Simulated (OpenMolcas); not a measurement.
# triplet SiH2, step by step

Aim: a series of 9 runs (ROHF/6-31G*, CASSCF(6,6)/6-31G*, CASPT2(6,6)/6-31G*, CASPT2[IPEA 0](6,6)/6-31G*, SC-NEVPT2(6,6)/6-31G*, PC-NEVPT2(6,6)/6-31G*, MC-PDFT[tPBE](6,6)/6-31G*, MRCI(6,6)/6-31G*, and more) of triplet SiH2. 

Program for the calculation: OpenMolcas 26.06.

**Experimental background.**

Silylene is a bent molecule with a singlet ground state, in which silicon keeps a lone pair of largely s character and binds the two hydrogens mainly through its p orbitals, so that the H–Si–H angle lies close to a right angle. Reference works give this angle as 92.5° [1] and, for the effective r₀ structure, 92.1° [4]; the Si–H bond length is given as 0.1516 nm [1].

The compiled rotational constants of the ground vibrational level are A₀ = 8.096 cm⁻¹, B₀ = 7.021 cm⁻¹ and C₀ = 3.700 cm⁻¹ [4]. Zero-point motion lowers them slightly, by roughly 2% or less, from the constants of the static equilibrium geometry.

The lone pair also governs the lowest singlet excitation, Ã ¹B₁ ← X̃¹A₁, which promotes one of its electrons into the empty out-of-plane p orbital. Laser-induced fluorescence in silane or disilane plasmas uses excitation at 580 nm [5]. This wavelength pumps a single vibronic band, and is neither an absorption maximum nor a vertical excitation energy.

For the energy of forming the molecule from the elements, a reference work gives an enthalpy of 273 ± 2 kJ/mol for the singlet at 298 K [3]. Older compiled values are lower: kinetic work is quoted at 243, 248, 254 ± 5 and 256 ± 5 kJ/mol [1], and another compilation gives 245.2 ± 15 kJ/mol at 298 K [2]. Later work supports a value near 273 kJ/mol, which is therefore the one to set beside a calculation. The comparison requires the singlet state, since the triplet lies well above it. As compiled figures, these values suit a general check of structure and energetics better than a fine test of method.

Sources

[1] a printed reference work, on structures and heats of formation of silylenes
[2] a printed reference work, on heats of formation of free radicals
[3] a printed reference work, on enthalpies of formation of free radicals
[4] a printed reference work, on rotational constants and geometry of small molecules
[5] a printed reference work, on laser-induced fluorescence detection of plasma species

This is context; the session makes no direct comparison.

### 1 Starting point

SiH2 has 3 atoms, charge 0, and is taken as a triplet. As SMILES of the parent species, `[SiH2]`. The shape is that of a PBE0-D4/def2-TZVP optimisation. That shape belongs to the parent species and isn't relaxed for this state.

Bond lengths: Si1–H2 1.525 Å, Si1–H3 1.525 Å. Angles: H2–Si1–H3 91.2°.

### 2 The energy at ROHF/6-31G(d) (spherical functions) (run 1)

mol.xyz

```xyz
3

Si    -0.491200     0.468600    -0.213600
H      0.840300     0.578600     0.522500
H     -0.349100    -1.047200    -0.308900
```

step1.input

```
&GATEWAY
BasLib=$CurrDir
Coord=mol.xyz
Basis=6-31Gs
Group=NoSym
&SEWARD
&SCF
UHF
Spin=3
PrOrbitals=1 1
&RASSCF
FileOrb=$Project.UnaOrb
Spin=3
Nactel=2 0 0
Inactive=7
Ras2=2
OutOrbitals=Canonical
OrbListing=Nothing
```

The basis set 6-31G* is read from a file made from the Basis Set Exchange's data (not shown).

Started as:

```console
export MOLCAS_MEM=1860
pymolcas step1.input > step1.log
```

Output:

```text
--- Start Module: gateway ---
[...]
--- Stop Module: gateway /rc=_RC_ALL_IS_WELL_ ---
[...]
      Basis functions           22
[...]
--- Start Module: scf ---
[...]
       Convergence after  14 Iterations
[...]
::    Total SCF energy                               -289.9746064642
[...]
      Total spin, S                                     1.0013557985
[...]
--- Stop Module: scf /rc=_RC_ALL_IS_WELL_ ---
--- Start Module: rasscf ---
[...]
      Number of active orbitals                  2
[...]
      Spin quantum number                      1.0
[...]
      Active orbitals                            2
[...]
      Number of CSFs                             1
[...]
      Number of root(s) required                 1
[...]
      Convergence after  7 iterations
[...]
      printout of CI-coefficients larger than  0.05 for root  1
      energy=    -289.973169
      conf/sym  11     Coeff  Weight
             1  uu   1.00000 1.00000
      Natural orbitals and occupation numbers for root  1
      sym 1:   1.000000   1.000000
      ************************************************************************************************************************
      *                                                    Final results                                                     *
[...]
::    RASSCF root number  1 Total energy:   -289.97316862
[...]
      Total electronic charge=   16.000000
      Total            charge=   -0.000000
[...]
      Dipole Moment (debye):
      Origin of the operator (angstrom)=   -0.4417    0.4214   -0.1921
                   X= -7.8052E-01               Y=  7.4465E-01               Z= -3.3940E-01           Total=  1.1309E+00
      Quadrupole Moment (debye*angstrom):
[...]
--- Stop Module: rasscf /rc=_RC_ALL_IS_WELL_ ---
[...]
```

It took 2.4 s on 1 thread of Arm Neoverse V1, shared host; peak memory 0.37 GiB.

### 3 The energy at CASSCF(6,6)/6-31G(d) (spherical functions) (run 2)

mol.xyz is that of step 2.

step2.input

```
* H2Si CASSCF

&GATEWAY
 BasLib=$CurrDir
 Coord=mol.xyz
 Basis=6-31Gs
 Group=NoSym

&SEWARD

&RASSCF
 FileOrb=$CurrDir/step1.RasOrb
 Spin=3
 Nactel=6 0 0
 Inactive=5
 Ras2=6
 OrbListing=Nothing
```

The basis set 6-31G* is read from a file made from the Basis Set Exchange's data (not shown).

Started as:

```console
export MOLCAS_MEM=1860
pymolcas step2.input > step2.log
```

Output:

```text
--- Start Module: gateway ---
[...]
--- Stop Module: gateway /rc=_RC_ALL_IS_WELL_ ---
--- Start Module: seward ---
[...]
      Basis functions           22
--- Stop Module: seward /rc=_RC_ALL_IS_WELL_ ---
--- Start Module: rasscf ---
[...]
      Number of active orbitals                  6
[...]
      Spin quantum number                      1.0
[...]
      Active orbitals                            6
[...]
      Number of CSFs                           189
[...]
      Number of root(s) required                 1
[...]
      Convergence after 14 iterations
[...]
      printout of CI-coefficients larger than  0.05 for root  1
      energy=    -290.007301
      conf/sym  111111     Coeff  Weight
             1  22uu00  -0.98442 0.96908
            22  ud2uu0  -0.06110 0.00373
            74  20uu20   0.06990 0.00489
            80  20uu02   0.05616 0.00315
            88  uduuud  -0.07062 0.00499
      Natural orbitals and occupation numbers for root  1
      sym 1:   1.979067   1.964458   1.004581   1.000000   0.026924   0.024969
      ************************************************************************************************************************
      *                                                    Final results                                                     *
[...]
::    RASSCF root number  1 Total energy:   -290.00730102
[...]
      Total electronic charge=   16.000000
      Total            charge=   -0.000000
[...]
      Dipole Moment (debye):
      Origin of the operator (angstrom)=   -0.4417    0.4214   -0.1921
                   X= -6.0316E-01               Y=  5.7545E-01               Z= -2.6228E-01           Total=  8.7391E-01
      Quadrupole Moment (debye*angstrom):
[...]
--- Stop Module: rasscf /rc=_RC_ALL_IS_WELL_ ---
[...]
```

It took 2.1 s on 1 thread of Arm Neoverse V1, shared host; peak memory 0.37 GiB.

### 4 The energy at CASPT2(6,6)/6-31G(d) (spherical functions) (run 3)

mol.xyz is that of step 3.

step3.input

```
>>> EXPORT MOLCAS_PRINT=2

&GATEWAY
  BasLib=$CurrDir
  Coord=mol.xyz
  Basis=6-31Gs
  Group=NoSym

&SEWARD

&RASSCF
  FileOrb=$CurrDir/step2.RasOrb
  Spin=3
  Nactel=6 0 0
  Inactive=5
  Ras2=6
  OrbListing=Nothing

&CASPT2
  IPEA=0.25
  Imaginary=0.1
  Frozen=5
```

The basis set 6-31G* is read from a file made from the Basis Set Exchange's data (not shown).

Started as:

```console
export MOLCAS_MEM=1860
pymolcas step3.input > step3.log
```

Output:

```text
--- Start Module: gateway ---
[...]
--- Stop Module: gateway /rc=_RC_ALL_IS_WELL_ ---
[...]
      Basis functions           22
[...]
--- Start Module: rasscf ---
[...]
      Number of active orbitals                  6
[...]
      Spin quantum number                      1.0
[...]
      Active orbitals                            6
[...]
      Number of CSFs                           189
[...]
      Number of root(s) required                 1
[...]
      Convergence after  4 iterations
[...]
      printout of CI-coefficients larger than  0.05 for root  1
      energy=    -290.007301
      conf/sym  111111     Coeff  Weight
             1  22uu00  -0.98442 0.96908
            22  ud2uu0  -0.06110 0.00373
            74  20uu20   0.06990 0.00489
            80  20uu02   0.05616 0.00315
            88  uduuud  -0.07062 0.00499
      Natural orbitals and occupation numbers for root  1
      sym 1:   1.979067   1.964458   1.004581   1.000000   0.026924   0.024969
      ************************************************************************************************************************
      *                                                    Final results                                                     *
[...]
::    RASSCF root number  1 Total energy:   -290.00730102
[...]
      Total electronic charge=   16.000000
      Total            charge=   -0.000000
[...]
      Dipole Moment (debye):
      Origin of the operator (angstrom)=   -0.4417    0.4214   -0.1921
                   X= -6.0316E-01               Y=  5.7545E-01               Z= -2.6228E-01           Total=  8.7393E-01
      Quadrupole Moment (debye*angstrom):
[...]
--- Start Module: caspt2 ---
[...]
      E2 (Variational):          -0.0341223330
      Total energy:            -290.0414233509
[...]
      Reference weight:           0.98249
[...]
::    CASPT2 Root  1     Total energy:   -290.04142335
[...]
```

Run time: 1.9 s. Hardware: 1 thread of Arm Neoverse V1, shared host; peak memory 0.37 GiB.

Runs 4 to 8 aren't shown in full; the table further down has their settings and results.

### 5 A single-point energy at MRACPF(6,6)/6-31G(d) (spherical functions) (run 9)

mol.xyz is that of step 4.

step9.inp

```
&GATEWAY
BASLIB
$CurrDir
COORD
mol.xyz
BASIS
6-31Gs
GROUP
NoSym
&SEWARD
&RASSCF
FILEORB
$CurrDir/step2.RasOrb
SPIN
3
NACTEL
6 0 0
INACTIVE
5
RAS2
6
ORBLISTING
Nothing
&MOTRA
LUMORB
FROZEN
5
&GUGA
ELECTRONS
6
SPIN
3
INACTIVE
0
ACTIVE
6
CIALL
1
&MRCI
ACPF
```

The basis set 6-31G* is read from a file made from the Basis Set Exchange's data (not shown).

Started as:

```console
export MOLCAS_MEM=1860
pymolcas step9.inp > step9.log
```

Output:

```text
--- Start Module: gateway ---
[...]
      Basis functions           22
[...]
      Number of active orbitals                  6
[...]
      Spin quantum number                      1.0
[...]
      Active orbitals                            6
[...]
      Number of CSFs                           189
[...]
      Number of root(s) required                 1
[...]
      Convergence after  4 iterations
[...]
      printout of CI-coefficients larger than  0.05 for root  1
      energy=    -290.007301
      conf/sym  111111     Coeff  Weight
             1  22uu00  -0.98442 0.96908
            22  ud2uu0  -0.06110 0.00373
            74  20uu20   0.06990 0.00489
            80  20uu02   0.05616 0.00315
            88  uduuud  -0.07062 0.00499
      Natural orbitals and occupation numbers for root  1
      sym 1:   1.979067   1.964458   1.004581   1.000000   0.026924   0.024969
      ************************************************************************************************************************
      *                                                    Final results                                                     *
[...]
::    RASSCF root number  1 Total energy:   -290.00730102
[...]
      Dipole Moment (debye):
      Origin of the operator (angstrom)=   -0.4417    0.4214   -0.1921
                   X= -6.0316E-01               Y=  5.7545E-01               Z= -2.6228E-01           Total=  8.7393E-01
      Quadrupole Moment (debye*angstrom):
[...]
       USE THE DEFAULT ACPF G-VALUE GFAC=  0.33333333333333331
[...]
    MR ACPF CALCULATION.
[...]
            REFERENCE CI ENERGY:  -290.00730102
[...]
        ACPF CORRELATION ENERGY:    -0.04461836
                    ACPF ENERGY:  -290.05191938
[...]
      Total electronic charge=   16.000000
      Total            charge=    0.000000
[...]
  ACPF State   1     Total energy:   -290.05191938
[...]
```

It took 2.3 s on 1 thread of Arm Neoverse V1, shared host; peak memory 0.37 GiB.

### 6 All runs side by side

| run | level | active rule | inactive | energy (Eh) | dipole moment (D) of the reference | wall time |
| --- | --- | --- | --- | --- | --- | --- |
| 1 | ROHF/6-31G* (spherical functions) | – | – | -289.973169 | 1.13 | 2.4 s |
| 2 | CASSCF(6,6)/6-31G* (spherical functions) | full valence | 5 | -290.007301 | 0.87 | 2.1 s |
| 3 | CASPT2(6,6)/6-31G* (spherical functions) | full valence | 5 | -290.041423 | 0.87 | 1.9 s |
| 4 | CASPT2[IPEA 0](6,6)/6-31G* (spherical functions) | full valence | 5 | -290.043949 | 0.87 | 1.9 s |
| 5 | SC-NEVPT2(6,6)/6-31G* (spherical functions) | full valence | 5 | -290.037985 | 0.87 | 1.9 s |
| 6 | PC-NEVPT2(6,6)/6-31G* (spherical functions) | full valence | 5 | -290.038462 | 0.87 | 1.9 s |
| 7 | MC-PDFT[tPBE](6,6)/6-31G* (spherical functions) | full valence | 5 | -290.379940 | 0.87 | 2 s |
| 8 | MRCI(6,6)/6-31G* (spherical functions) | full valence | 5 | -290.051030 | 0.87 | 2.3 s |
| 9 | MRACPF(6,6)/6-31G* (spherical functions) | full valence | 5 | -290.051919 | 0.87 | 2.3 s |

### 7 Summary of results

```
                                                 quantity          value
                  run 9, MRACPF(6,6)/6-31G*: total energy  -290.05192 Eh
run 9, MRACPF(6,6)/6-31G*: dipole moment (CASSCF density)         0.87 D
```

**Reading.** Below the ROHF energy at the same shape and in the same basis (6-31G*): CASSCF(6,6) -34.1 mEh; CASPT2(6,6) -68.3 mEh; CASPT2[IPEA 0](6,6) -70.8 mEh; SC-NEVPT2(6,6) -64.8 mEh; PC-NEVPT2(6,6) -65.3 mEh; MRCI(6,6) -77.9 mEh. Active-space methods hold only the correlation inside their space unless a perturbation or CI step follows. All runs together took 19 s, the longest 2.4 s.
